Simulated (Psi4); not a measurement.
# Two attempts at H2Se (SMILES [SeH2])

Wanted: a single-point energy of H2Se, FNO-CCSD/6-31G** (Cholesky decomposition, Cholesky for correlation, Cartesian functions).

The results are computed with Psi4 1.11.

**What is known from experiment.**

All values here are for gaseous H₂Se and are taken from reference works.

Infrared spectroscopy gives the three fundamentals of the ground state, X ¹A₁: the symmetric stretch ν₁ at 2344.5 cm⁻¹, the bend ν₂ at 1034.2 cm⁻¹ and the antisymmetric stretch ν₃ at 2357.8 cm⁻¹ [1]. The two stretches are thus only 13.3 cm⁻¹ apart. These are observed transitions, not harmonic wavenumbers. Anharmonicity places the stretches roughly 90 cm⁻¹, and the bend roughly 20 cm⁻¹, below the harmonic values that a static calculation yields.

Infrared and microwave spectroscopy together give the ground-state rotational constants A₀ = 8.1703 cm⁻¹, B₀ = 7.7272 cm⁻¹ and C₀ = 3.9013 cm⁻¹ [1]. They are averaged over the zero-point vibration, which makes C₀ slightly smaller than the constant of the equilibrium geometry. The same techniques give a ground-state H–Se–H angle of 91° [1].

Other compiled structural data agree closely with this angle, at 91.0° [3] and 90.6° [5]. The Se–H bond length is listed as 1.46 Å [3] and as 1.47 Å [4]; the longer figure is an old one, and the usual length is 1.46 Å. The compiled angles and lengths describe the geometry well enough for a general check, but they are not a fine test of a calculated structure.

Ultraviolet absorption shows a diffuse A–X band with its maximum at 1970 Å [1], or about 6.3 eV. This is the position of greatest absorption, not the origin of the electronic transition. Rydberg series in the ultraviolet converge to a first ionisation potential of 9.881 eV [1]. Another compiled value for the first ionisation energy is 9.892 ± 0.005 eV [2], higher by 0.011 eV, or about twice the quoted uncertainty.

For the electric dipole moment, a compiled value of 0.4 D [3] is old and coarse. It is well below the usual value of about 0.63 D and is a poor reference for a calculated moment.

Sources

[1] a printed reference work, on molecular constants of electronic states of triatomic hydrides
[2] a printed reference work, on ionisation energies of gas-phase atoms and small molecules
[3] a printed reference work, on dipole moments and bond data of small molecules
[4] a printed reference work, on XH stretching frequencies of simple hydrides
[5] a printed reference work, on bond lengths and angles of gas-phase molecules

The runs below aren't set against these values.

## (1) Starting point

H2Se: 3 atoms, total charge 0, spin state singlet. As SMILES, `[SeH2]`. The shape comes from GFN2-xTB, which is rough for such elements, and wasn't checked as a minimum.

Bond lengths: Se1–H2 1.438 Å, Se1–H3 1.438 Å. Angles: H2–Se1–H3 91.2°.

## (2) Try one

h2se.xyz

```xyz
3
H2Se
Se     0.549910    -0.269430     0.274820
H      0.044450     1.070610     0.141020
H     -0.594360    -0.801190    -0.415830
```

job.py

```python
import psi4

psi4.set_memory('1600 MB')
psi4.set_num_threads(1)
psi4.core.set_output_file('output.dat', False)

with open('h2se.xyz') as f:
    atoms = ''.join(f.readlines()[2:])
m = psi4.geometry('0 1\n' + atoms + 'no_reorient\nno_com')

psi4.set_options({
    'basis': '6-31G**',
    'scf_type': 'cd',
    'freeze_core': True,
    'cc_type': 'cd',
    'maxiter': 2,
})

e_tot = psi4.energy("fno-ccsd", molecule=m)
print(f'total energy {e_tot:.8f} hartree = {e_tot * 27.211386:.5f} eV')
```

Launch:

```bash
$ python job.py
```

output.dat:

```text
=> Loading Basis Set <=

    Name: 6-31G**
    Role: ORBITAL
    Keyword: BASIS

         ---------------------------------------------------------
                                   SCF
                              RHF Reference
                        1 Threads,   1525 MiB Core
         ---------------------------------------------------------

  ==> Geometry <==

    Molecular point group: c1
    Full point group: C1

    Geometry (in Angstrom), charge = 0, multiplicity = 1:

       Center              X                  Y                   Z               Mass
    ------------   -----------------  -----------------  -----------------  -----------------
         SE           0.549910000000    -0.269430000000     0.274820000000    79.916521800000
         H            0.044450000000     1.070610000000     0.141020000000     1.007825032230
         H           -0.594360000000    -0.801190000000    -0.415830000000     1.007825032230

  Running in c1 symmetry.

  Rotational constants: A =      7.92399  B =      0.46528  C =      0.43948 [cm^-1]
  Rotational constants: A = 237555.38177  B =  13948.81115  C =  13175.18853 [MHz]
  Nuclear repulsion =   25.273568766473524

  Charge       = 0
  Multiplicity = 1
  Electrons    = 36
  Nalpha       = 18
  Nbeta        = 18

  ==> Algorithm <==

  SCF Algorithm Type is CD.
  DIIS enabled.
  MOM disabled.
  Fractional occupation disabled.
  Guess Type is SAD.
  Energy threshold   = 1.00e-08
  Density threshold  = 1.00e-08
  Integral threshold = 1.00e-12

  ==> Primary Basis <==

  Basis Set: 6-31G**
    Blend: 6-31G**
    Number of shells: 18
    Number of basis functions: 45
    Number of Cartesian functions: 45
    Spherical Harmonics?: false
    Max angular momentum: 2

  ==> Integral Setup <==

  ==> CDJK: Cholesky-decomposed J/K Matrices <==

    J tasked:                     Yes
    K tasked:                     Yes
    wK tasked:                     No
    Integrals threads:              1
    Memory [MiB]:                1144
    Algorithm:                   Core
    Integral Cache:              SAVE
    Schwarz Cutoff:             1E-12
    Cholesky tolerance:      1.00E-04
    No. Cholesky vectors:         201

  Minimum eigenvalue in the overlap matrix is 6.7775865127E-04.
  Reciprocal condition number of the overlap matrix is 1.2472236855E-04.
    Using symmetric orthogonalization.

  ==> Pre-Iterations <==

  SCF Guess: Superposition of Atomic Densities via on-the-fly atomic UHF (no occupation information).

   -------------------------
    Irrep   Nso     Nmo
   -------------------------
     A         45      45
   -------------------------
    Total      45      45
   -------------------------

  ==> Iterations <==

                        Total Energy        Delta E     RMS |[F,P]|

   @RHF iter SAD: -2397.68465599987621   -2.39768e+03   0.00000e+00
   @RHF iter   1: -2400.15921542927344   -2.47456e+00   4.11833e-02 ADIIS/DIIS
   @RHF iter   2: -2400.53577634295470   -3.76561e-01   2.58594e-02 ADIIS/DIIS

PsiException: Could not converge SCF iterations in 2 iterations.

  Failed to converge.
```

On the terminal:

```text
Traceback (most recent call last):
  File "job.py", line 19, in <module>
    e_tot = psi4.energy("fno-ccsd", molecule=m)
psi4.driver.p4util.exceptions.SCFConvergenceError: Could not converge SCF iterations in 2 iterations.
```

It took 1.7 s on 1 thread of AMD EPYC 9B14 (Zen 4), shared host; peak memory 0.2 GiB.

## (3) Diagnosis

The run stopped without converging.

The log says `psi4.driver.p4util.exceptions.SCFConvergenceError: Could not converge SCF iterations in 2 iterations.`. What is wrong: the iteration cap is too low for convergence. To mend it: SCF iteration cap at its default in place of 2.

## (4) Try two

h2se.xyz is that of step 2.

calc.py

```python
import psi4

psi4.set_memory(1600000000)
psi4.set_num_threads(1)
psi4.set_output_file('run.log', False)

with open('h2se.xyz') as f:
    atoms = ''.join(f.readlines()[2:])
molecule = psi4.geometry('0 1\n' + atoms + 'no_reorient\nno_com')

psi4.set_options({
    'basis': '6-31G**',
    'scf_type': 'cd',
    'freeze_core': True,
    'cc_type': 'cd',
})

energy_value = psi4.energy('fno-ccsd', molecule=molecule)
print('E =', round(energy_value, 9))
```

Launch:

```bash
$ python calc.py
```

run.log:

```text
[...]
  Running in c1 symmetry.
[...]
  Nuclear repulsion =   25.273568766473524
[...]
  Multiplicity = 1
[...]
  Nalpha       = 18
  Nbeta        = 18
[...]
    Number of basis functions: 45
[...]
   @RHF iter   1: -2400.15921542927344   -2.47456e+00   4.11833e-02 ADIIS/DIIS
[...]
   @RHF iter  10: -2400.69793187514688   -5.00222e-12   2.53932e-09 DIIS
[...]
    Orbital Energies [Eh]
    ---------------------
    Doubly Occupied:
       1A   -460.856745     2A    -60.680333     3A    -54.286999
       4A    -54.286425     5A    -54.285477     6A     -8.928712
       7A     -6.663873     8A     -6.660936     9A     -6.654207
      10A     -2.632686    11A     -2.630065    12A     -2.622883
      13A     -2.619562    14A     -2.618997    15A     -0.937325
      16A     -0.561946    17A     -0.479237    18A     -0.357082
[...]
  @RHF Final Energy: -2400.69793187514688
   => Energetics <=
    Nuclear Repulsion Energy =             25.2735687664735238
    One-Electron Energy =               -3394.4160218597535277
    Two-Electron Energy =                 968.4445212181331044
    Total Energy =                      -2400.6979318751468782
[...]
 Multipole Moments:
 ------------------------------------------------------------------------------------
     Multipole            Electronic (a.u.)      Nuclear  (a.u.)        Total (a.u.)
 ------------------------------------------------------------------------------------
 L = 1.  Multiply by 2.5417464519 to convert [e a0] to [Debye]
 Dipole X            :        -34.6323291           34.2929167           -0.3394124
 Dipole Y            :         16.9683369          -16.8019329            0.1664040
 Dipole Z            :        -17.3076345           17.1380585           -0.1695760
 Magnitude           :                                                    0.4143031
[...]
      * MP2 total energy:                 -2400.976651298924
[...]
      * CCSD total energy:                -2400.984219473246
[...]
```

The script printed:

```text
E = -2400.984219473
```

It took 2.2 s on 1 thread of AMD EPYC 9B14 (Zen 4), shared host; peak memory 0.2 GiB.

## (5) Outcome

At FNO-CCSD/6-31G** (Cholesky decomposition, Cholesky for correlation, Cartesian functions):

```
                                   quantity           value
                               total energy  -2400.98422 Eh
        HOMO energy (Hartree–Fock orbitals)        -9.72 eV
        LUMO energy (Hartree–Fock orbitals)         3.94 eV
      HOMO–LUMO gap (Hartree–Fock orbitals)        13.65 eV
correlation energy (9 core orbitals frozen)      -286.3 mEh
                              T1 diagnostic           0.006
```
